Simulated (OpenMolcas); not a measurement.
**SiH (SMILES [SiH]), step by step**

We compute a series of 9 runs (ROHF/6-311G, CASSCF(5,5)/6-311G, CASPT2(5,5)/6-311G, CASPT2[IPEA 0](5,5)/6-311G, SC-NEVPT2(5,5)/6-311G, PC-NEVPT2(5,5)/6-311G, MC-PDFT[tPBE](5,5)/6-311G, MRCI(5,5)/6-311G, and more) of SiH. 

The calculation is run with OpenMolcas 26.06.

**What is known from experiment.**

Silylidyne, SiH: measured properties of the free radical

All values refer to the gas-phase diatomic molecule and, apart from the plasma measurement, describe its ground state. All are taken from reference works.

Electronic spectroscopy gives the rotational constant of the X ²Π state, B_e = 7.500 cm⁻¹ [5]. For ²⁸SiH this constant corresponds to the compiled bond lengths, which are 1.520 Å [2] and 1.521 Å [3].

For the vibration, molecular spectroscopy gives a harmonic wavenumber ω_e of 2045 cm⁻¹ for ²⁸SiH [4], while another compilation has 2041.8 cm⁻¹ [2]. Both are harmonic constants, so they compare directly with a calculated harmonic frequency and not with an anharmonic fundamental.

Laser-induced fluorescence detects the radical in silane or disilane plasmas, where it is excited from X ²Π to A ²Δ at 413 nm [6]. This corresponds to a photon energy of about 3.0 eV.

The compiled dissociation energy D₀ is 3.06 eV [4]. It is counted from the lowest vibrational level, so a well depth calculated without zero-point energy should be larger by roughly 0.13 eV, which far exceeds the last digit quoted.

Compiled thermochemical data give an enthalpy of formation from the elements of 376.6 ± 8.4 kJ/mol at 298 K [1]. That uncertainty, nearly 0.1 eV, limits how closely the value can test a calculated energy.

Sources

[1] a printed reference work, on enthalpies of formation of free radicals
[2] a printed reference work, on ab initio calculations of small molecule properties
[3] a printed reference work, on bond force constants and lengths of diatomic molecules
[4] a printed reference work, on spectroscopic constants of diatomic molecules
[5] a printed reference work, on spectroscopic constants of diatomic molecules
[6] a printed reference work, on laser-induced fluorescence detection of plasma species

The runs below aren't set against these values.

### 1 The system as given

The species is SiH (2 atoms), meant as a doublet with charge 0. SMILES: `[SiH]`. The Si1–H2 distance was set to 2.275 Å, away from the relaxed value.

### 2 The energy at ROHF/6-311G (run 1)

File step1.inp:

```
&gateway
 baslib=$CurrDir
 coord
 2
 angstrom
 Si       0.000000       0.000000      -0.758240
 H        0.000000       0.000000       1.516560
 basis=6-311G
 group=NoSym

&seward

&scf
 uhf
 spin=2
 prorbitals=1 1

&rasscf
 fileorb=$Project.UnaOrb
 spin=2
 nactel=1 0 0
 inactive=7
 ras2=1
 outorbitals=Canonical
 orblisting=Nothing
```

The basis set 6-311G is read from a file made from the Basis Set Exchange's data (not shown).

Command:

```sh
export MOLCAS_MEM=1860
pymolcas step1.inp > step1.log
```

The program printed:

```text
--- Start Module: gateway ---
[...]
--- Stop Module: gateway /rc=_RC_ALL_IS_WELL_ ---
[...]
      Basis functions           24
[...]
--- Start Module: scf ---
[...]
       Convergence after  25 Iterations
[...]
::    Total SCF energy                               -289.3652096980
[...]
      Total spin, S                                     0.7172923349
[...]
--- Stop Module: scf /rc=_RC_ALL_IS_WELL_ ---
[...]
--- Start Module: rasscf ---
[...]
      Number of active orbitals                  1
[...]
      Spin quantum number                      0.5
[...]
      Active orbitals                            1
[...]
      Number of CSFs                             1
[...]
      Number of root(s) required                 1
[...]
      Convergence after 10 iterations
[...]
      printout of CI-coefficients larger than  0.05 for root  1
      energy=    -289.353523
      conf/sym  1     Coeff  Weight
             1  u   1.00000 1.00000
      Natural orbitals and occupation numbers for root  1
      sym 1:   1.000000
      ************************************************************************************************************************
      *                                                    Final results                                                     *
[...]
::    RASSCF root number  1 Total energy:   -289.35352327
[...]
      Total electronic charge=   15.000000
      Total            charge=   -0.000000
[...]
      Dipole Moment (debye):
      Origin of the operator (angstrom)=    0.0000    0.0000   -0.6791
                   X=  4.8136E-08               Y= -3.5795E-08               Z= -2.3829E+00           Total=  2.3829E+00
      Quadrupole Moment (debye*angstrom):
[...]
--- Stop Module: rasscf /rc=_RC_ALL_IS_WELL_ ---
[...]
```

It took 3.6 s on 1 thread of Intel Xeon Platinum 8259CL at 2.50GHz (Skylake/Cascade Lake), shared host; peak memory 0.37 GiB.

### 3 The energy at CASSCF(5,5)/6-311G (run 2)

File step2.inp:

```
&GATEWAY
 BasLib = $CurrDir
 Coord
 2
 angstrom
 Si       0.000000       0.000000      -0.758240
 H        0.000000       0.000000       1.516560
 Basis = 6-311G
 Group = NoSym

&SEWARD

&RASSCF
 FileOrb = $CurrDir/step1.RasOrb
 Spin = 2
 Nactel = 5 0 0
 Inactive = 5
 Ras2 = 5
 OrbListing = Nothing
 OrbAppear = Compact
```

The basis set 6-311G is read from a file made from the Basis Set Exchange's data (not shown).

Command:

```sh
export MOLCAS_MEM=1860
pymolcas step2.inp > step2.log
```

The program printed:

```text
--- Start Module: gateway ---
[...]
--- Stop Module: gateway /rc=_RC_ALL_IS_WELL_ ---
--- Start Module: seward ---
[...]
      Basis functions           24
--- Stop Module: seward /rc=_RC_ALL_IS_WELL_ ---
[...]
--- Start Module: rasscf ---
[...]
      Number of active orbitals                  5
[...]
      Spin quantum number                      0.5
[...]
      Active orbitals                            5
[...]
      Number of CSFs                            75
[...]
      Number of root(s) required                 1
[...]
      Convergence after 10 iterations
[...]
      printout of CI-coefficients larger than  0.05 for root  1
      energy=    -289.405521
      conf/sym  11111     Coeff  Weight
             1  22u00  -0.94749 0.89773
             7  2ud0u  -0.08543 0.00730
            33  20u02  -0.26659 0.07107
            38  02u20  -0.12841 0.01649
      Natural orbitals and occupation numbers for root  1
      sym 1:   1.959768   1.843084   1.000000   0.039588   0.157559
      ************************************************************************************************************************
      *                                                    Final results                                                     *
[...]
::    RASSCF root number  1 Total energy:   -289.40552114
[...]
      Total electronic charge=   15.000000
      Total            charge=   -0.000000
[...]
      Dipole Moment (debye):
      Origin of the operator (angstrom)=    0.0000    0.0000   -0.6791
                   X= -2.2464E-11               Y=  2.2775E-11               Z= -1.3515E+00           Total=  1.3515E+00
      Quadrupole Moment (debye*angstrom):
[...]
--- Stop Module: rasscf /rc=_RC_ALL_IS_WELL_ ---
[...]
```

Wall time 2.4 s (1 thread of Intel Xeon Platinum 8259CL at 2.50GHz (Skylake/Cascade Lake), shared host); peak memory 0.37 GiB.

Runs 3 to 8 aren't shown in full; the table further down has their settings and results.

### 4 A single-point energy at MRACPF(5,5)/6-311G (run 9)

File step9.input:

```
* HSi MR-ACPF

&GATEWAY
  BASLIB
  $CurrDir
  COORD
  2
  angstrom
  Si       0.000000       0.000000      -0.758240
  H        0.000000       0.000000       1.516560
  BASIS
  6-311G
  GROUP
  NoSym

&SEWARD

&RASSCF
  FILEORB
  $CurrDir/step2.RasOrb
  SPIN
  2
  NACTEL
  5 0 0
  INACTIVE
  5
  RAS2
  5
  ORBLISTING
  Nothing
  ORBAPPEAR
  Compact

&MOTRA
  LUMORB
  FROZEN
  5

&GUGA
  ELECTRONS
  5
  SPIN
  2
  INACTIVE
  0
  ACTIVE
  5
  CIALL
  1

&MRCI
  ACPF
```

The basis set 6-311G is read from a file made from the Basis Set Exchange's data (not shown).

Command:

```sh
export MOLCAS_MEM=1860
pymolcas step9.input > step9.log
```

The program printed:

```text
--- Start Module: gateway ---
[...]
--- Stop Module: gateway /rc=_RC_ALL_IS_WELL_ ---
[...]
      Basis functions           24
[...]
      Number of active orbitals                  5
[...]
      Spin quantum number                      0.5
[...]
      Active orbitals                            5
[...]
      Number of CSFs                            75
[...]
      Number of root(s) required                 1
[...]
      Convergence after  4 iterations
[...]
      printout of CI-coefficients larger than  0.05 for root  1
      energy=    -289.405521
      conf/sym  11111     Coeff  Weight
             1  22u00  -0.94749 0.89773
             7  2ud0u  -0.08543 0.00730
            33  20u02  -0.26659 0.07107
            38  02u20  -0.12841 0.01649
      Natural orbitals and occupation numbers for root  1
      sym 1:   1.959769   1.843085   1.000000   0.039588   0.157559
      ************************************************************************************************************************
      *                                                    Final results                                                     *
[...]
::    RASSCF root number  1 Total energy:   -289.40552114
[...]
      Dipole Moment (debye):
      Origin of the operator (angstrom)=    0.0000    0.0000   -0.6791
                   X= -4.9591E-12               Y=  4.8935E-12               Z= -1.3515E+00           Total=  1.3515E+00
      Quadrupole Moment (debye*angstrom):
[...]
--- Start Module: guga ---
[...]
       USE THE DEFAULT ACPF G-VALUE GFAC=  0.40000000000000002
[...]
    MR ACPF CALCULATION.
[...]
            REFERENCE CI ENERGY:  -289.40552114
[...]
        ACPF CORRELATION ENERGY:    -0.01562053
                    ACPF ENERGY:  -289.42114167
[...]
      Total electronic charge=   15.000000
      Total            charge=    0.000000
[...]
  ACPF State   1     Total energy:   -289.42114167
[...]
```

Run time: 2.5 s. Hardware: 1 thread of Intel Xeon Platinum 8259CL at 2.50GHz (Skylake/Cascade Lake), shared host; peak memory 0.37 GiB.

### 5 All runs side by side

| run | level | active rule | inactive | energy (Eh) | dipole moment (D) of the reference | wall time |
| --- | --- | --- | --- | --- | --- | --- |
| 1 | ROHF/6-311G | – | – | -289.353523 | 2.38 | 3.6 s |
| 2 | CASSCF(5,5)/6-311G | full valence | 5 | -289.405521 | 1.35 | 2.4 s |
| 3 | CASPT2(5,5)/6-311G | full valence | 5 | -289.417153 | 1.35 | 2.3 s |
| 4 | CASPT2[IPEA 0](5,5)/6-311G | full valence | 5 | -289.417999 | 1.35 | 2.3 s |
| 5 | SC-NEVPT2(5,5)/6-311G | full valence | 5 | -289.416071 | 1.35 | 2.3 s |
| 6 | PC-NEVPT2(5,5)/6-311G | full valence | 5 | -289.416212 | 1.35 | 2.3 s |
| 7 | MC-PDFT[tPBE](5,5)/6-311G | full valence | 5 | -289.771380 | 1.35 | 2.7 s |
| 8 | MRCI(5,5)/6-311G | full valence | 5 | -289.421018 | 1.35 | 2.9 s |
| 9 | MRACPF(5,5)/6-311G | full valence | 5 | -289.421142 | 1.35 | 2.5 s |

### 6 Results

| quantity | value |
| --- | --- |
| run 9, MRACPF(5,5)/6-311G: total energy | -289.42114 Eh |
| run 9, MRACPF(5,5)/6-311G: dipole moment (CASSCF density) | 1.35 D |

In words: Below the ROHF energy at the same shape and in the same basis (6-311G): CASSCF(5,5) -52.0 mEh; CASPT2(5,5) -63.6 mEh; CASPT2[IPEA 0](5,5) -64.5 mEh; SC-NEVPT2(5,5) -62.5 mEh; PC-NEVPT2(5,5) -62.7 mEh; MRCI(5,5) -67.5 mEh. Active-space methods hold only the correlation inside their space unless a perturbation or CI step follows. All runs together took 23 s, the longest 3.6 s.
